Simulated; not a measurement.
**NClO (nitrosyl chloride): levels of theory compared**

We compute a comparison of 6 runs (CAM-B3LYP/STO-3G, PBE/STO-3G, PBE0/STO-3G, revPBE/STO-3G, CCSD/STO-3G, CCSD(T)/STO-3G) of NClO (nitrosyl chloride). 

The calculation is run with an electronic-structure code.

50 further runs of the same task are left out: 5 that didn't finish, 45 set aside as unsound or not needed.

**Experimental background.**

Nitrosyl chloride is a bent triatomic molecule in which nitrogen is the central atom, bonded to oxygen and to chlorine. The properties below refer to the gas and are compiled values from reference works.

The Cl–N–O angle is 113.3° in the r0 structure, which is an effective geometry for the ground vibrational level [6]. The rotational constants of that level are A0 = 2.849 cm⁻¹, B0 = 0.191 cm⁻¹ and C0 = 0.179 cm⁻¹ [6]. Since B0 and C0 differ by only 0.012 cm⁻¹ while A0 is some fifteen times larger, the molecule is a near-prolate asymmetric top. Its total dipole moment is 1.9 D [5], and its first ionisation energy is 10.87 ± 0.01 eV [4].

The enthalpy of formation of the gas from the elements is 51.71 kJ/mol at 298.15 K [1]; a second work lists the standard value as 51.7 kJ/mol [3]. For the ideal gas at 0 K it is 12.83 ± 0.2 kcal/mol [2], or about 54 kJ/mol. The difference of about 2 kJ/mol between the two temperatures is in line with the heat contents involved, as the elements together take up slightly more heat on warming than the compound does. Zero-point motion makes the 0 K enthalpy higher, by roughly 0.7 kcal/mol, than the static energy difference between the molecule and its elements.

Sources

[1] a printed reference work, on standard thermodynamic data of inorganic substances
[2] a printed reference work, on enthalpies of formation of small gas molecules
[3] a printed reference work, on standard thermodynamic properties of inorganic substances
[4] a printed reference work, on gas-phase ionization energies and ion thermochemistry of chlorine compounds
[5] a printed reference work, on dielectric and surface properties of inorganic substances
[6] a printed reference work, on rotational constants and geometry of small molecules

This is context; the session makes no direct comparison.

**1. The molecule**

NClO has 3 atoms, charge 0, and is taken as a singlet. As SMILES, `O=NCl`. The Cl3–N2 distance was set to 3.888 Å, away from the relaxed value. At this shape a bond of the SMILES string is far longer than usual.

Bond lengths: O1–N2 1.127 Å.

**2. A single-point energy at CAM-B3LYP/STO-3G (run 1)**

Input file molecule.yaml:

```yaml
crystal:
  periodic: [false, false, false]
  atoms:
    - {symbol: O, position_ang: [2.104273, -1.875799, 0.956085]}
    - {symbol: N, position_ang: [1.156243, -2.137019, 0.406365]}
    - {symbol: Cl, position_ang: [-1.052130, 0.937900, -0.478040]}
basis:
  gaussian:
    orbitals: STO-3G
hamiltonian:
  xc: {name: CAM-B3LYP}
accuracy: high
```

Command:

```
dft run molecule.yaml --threads 1 --pin off --max-ram 3480MiB --events-out events.jsonl --progress --plain --runs-dir runs
```

The log of the run:

```text
Warning: RAYON_NUM_THREADS=1 ignored (pool sized by the plan → 1); use --threads N
Functional definition: CAM-B3LYP
  name "CAM-B3LYP"
  parameter alpha = 0.19
  parameter beta = 0.46
  parameter omega = 0.33/bohr
  parameter ac = 0.81
  exchange = (1 - alpha - beta)*b88_x + beta*b88_x_sr(omega) + alpha*exact_x + beta*exact_x_lr(omega)
  correlation = (1 - ac)*vwn5_c + ac*lyp_c
289 factors; integrals over basis functions are off by at most 3.2e-8 eV
136 factors; integrals over basis functions are off by at most 1.8e-9 eV
mean field evaluation 1: about -15862.5010 eV, gradient 1.1e1 eV
mean field evaluation 2: about -15748.0518 eV, gradient 1.6e1 eV
mean field evaluation 4: about -15862.8120 eV, gradient 4.0e0 eV
mean field evaluation 8: about -15862.8124 eV, gradient 4.0e0 eV
mean field evaluation 16: about -15866.9339 eV, gradient 2.8e-3 eV
mean field evaluation 32: about -15862.4646 eV, gradient 2.5e1 eV
mean field -15866.93390115 eV, -583.0990658731 hartree, gradient 4.9e-8 eV, S^2 0.000000; 4 other end points of the search recorded, 0 dependent functions left out
reference -15866.93391321 eV, -583.0990663164 hartree; 16, 16 occupied and 3, 3 virtual orbitals, 289 factors
Total energy: -15866.93391321 eV, -583.0990663164 hartree
```

Run time: 1.9 s. Hardware: 1 thread of Arm Neoverse V1, shared host.

**3. A single-point energy at PBE/STO-3G (run 2)**

Input file input.yaml:

```yaml
basis:
  gaussian:
    orbitals: STO-3G
crystal:
  periodic: [false, false, false]
  atoms:
    - {symbol: O, position_ang: [2.104273, -1.875799, 0.956085]}
    - {symbol: N, position_ang: [1.156243, -2.137019, 0.406365]}
    - {symbol: Cl, position_ang: [-1.052130, 0.937900, -0.478040]}
accuracy: high
total_charge: 0
hamiltonian:
  xc: {name: PBE}
```

Command:

```
dft run input.yaml --threads 1 --pin off --max-ram 3480MiB --events-out events.jsonl --progress --plain --runs-dir runs
```

The log of the run (excerpt; [...] marks lines left out):

```text
Warning: RAYON_NUM_THREADS=1 ignored (pool sized by the plan → 1); use --threads N
Functional definition: PBE
  name "PBE"
[...]
289 factors; integrals over basis functions are off by at most 3.2e-8 eV
[...]
mean field -15861.74338401 eV, -582.9083178864 hartree, gradient 2.9e-8 eV, S^2 0.000000; 8 other end points of the search recorded, 0 dependent functions left out
reference -15861.74338538 eV, -582.9083179368 hartree; 16, 16 occupied and 3, 3 virtual orbitals, 289 factors
Total energy: -15861.74338538 eV, -582.9083179368 hartree
```

Wall time 5.4 s (1 thread of Arm Neoverse V1, shared host).

Run 3 isn't shown in full; the table further down has it.

**4. The energy at revPBE/STO-3G (run 4)**

Input file input.yaml:

```yaml
crystal:
  periodic: [false, false, false]
  atoms:
    - {symbol: O, position_ang: [2.104273, -1.875799, 0.956085]}
    - {symbol: "N", position_ang: [1.156243, -2.137019, 0.406365]}
    - {symbol: Cl, position_ang: [-1.052130, 0.937900, -0.478040]}
basis:
  gaussian:
    orbitals: STO-3G
hamiltonian:
  xc: {name: revPBE}
accuracy: high
```

Command:

```
dft run input.yaml --threads 1 --pin off --max-ram 3480MiB --events-out events.jsonl --progress --plain --runs-dir runs
```

The log of the run (excerpt; [...] marks lines left out):

```text
Warning: RAYON_NUM_THREADS=1 ignored (pool sized by the plan → 1); use --threads N
Functional definition: revPBE
  name "revPBE"
[...]
289 factors; integrals over basis functions are off by at most 3.2e-8 eV
[...]
mean field -15868.18951855 eV, -583.1452089614 hartree, gradient 2.4e-8 eV, S^2 0.000000; 8 other end points of the search recorded, 0 dependent functions left out
reference -15868.18952025 eV, -583.1452090241 hartree; 16, 16 occupied and 3, 3 virtual orbitals, 289 factors
Total energy: -15868.18952025 eV, -583.1452090241 hartree
```

Run time: 5.4 s. Hardware: 1 thread of Arm Neoverse V1, shared host.

Run 5 isn't shown in full; the table further down has it.

**5. A single-point energy at CCSD(T)/STO-3G (run 6)**

Input file input.yaml:

```yaml
crystal:
  periodic: [false, false, false]
  atoms:
    - symbol: O
      position_ang: [2.104273, -1.875799, 0.956085]
    - symbol: N
      position_ang: [1.156243, -2.137019, 0.406365]
    - symbol: Cl
      position_ang: [-1.052130, 0.937900, -0.478040]
basis:
  gaussian:
    orbitals: STO-3G
correlation:
  method: ccsd_t
  frozen_orbitals: {Cl: 5, "N": 1, O: 1}
accuracy: high
scf:
  omitted_lower_state_checks: [cluster_reference, increment]
```

Command:

```
dft run input.yaml --threads 1 --pin off --max-ram 3480MiB --events-out events.jsonl --progress --plain --runs-dir runs
```

The log of the run:

```text
Warning: RAYON_NUM_THREADS=1 ignored (pool sized by the plan → 1); use --threads N
[... 14 lines left out ...]
7 core orbitals not correlated: weight in the atoms' cores, before any rotation towards them, 1.000 or more for the frozen orbitals, at most 0.000 for the correlated occupied ones
[... 63 lines left out ...]
WARN: these amplitudes may be one of several solutions (largest doubles amplitude 1.02, level shift 11.17 eV)
Total energy: -15842.90564933 eV, -582.2160439057 hartree
Checks for a lower state left out: cluster_reference, increment
```

It took 0.36 s on 1 thread of Arm Neoverse V1, shared host.

**6. The series**

| run | level | frozen core orbitals | energy (Eh) | wall time |
| --- | --- | --- | --- | --- |
| 1 | CAM-B3LYP/STO-3G | – | -583.099066 | 1.9 s |
| 2 | PBE/STO-3G | – | -582.908318 | 5.4 s |
| 3 | PBE0/STO-3G | – | -582.945061 | 1.6 s |
| 4 | revPBE/STO-3G | – | -583.145209 | 5.4 s |
| 5 | CCSD/STO-3G | 7 | -582.164339 | 0.36 s |
| 6 | CCSD(T)/STO-3G | 7 | -582.216044 | 0.36 s |

**7. What came out**

| quantity | value |
| --- | --- |
| run 6: total energy | -582.21604 Eh |
| run 6: correlation energy (7 core orbitals frozen) | -332.5 mEh |
| run 6: (T) correction | -51.70 mEh |
| run 6: T1 diagnostic | 0.111 |

**Reading.** Totals of different functionals can't be ranked against each other. In runs 5, 6 the T1 diagnostic is large, so a single reference may not serve. In runs 5, 6 the log says that unrestricted orbitals would lower the reference, so the values rest on an unstable closed-shell determinant (other closed-shell runs at this shape may share the fault). In runs 1, 2, 3, 4, 5, 6 the basis is minimal, so the values are rough. In runs 1, 2, 3, 4, 5, 6 a closed-shell determinant meets a far-stretched bond, which it describes badly. All runs together took 15 s, the longest 5.4 s.
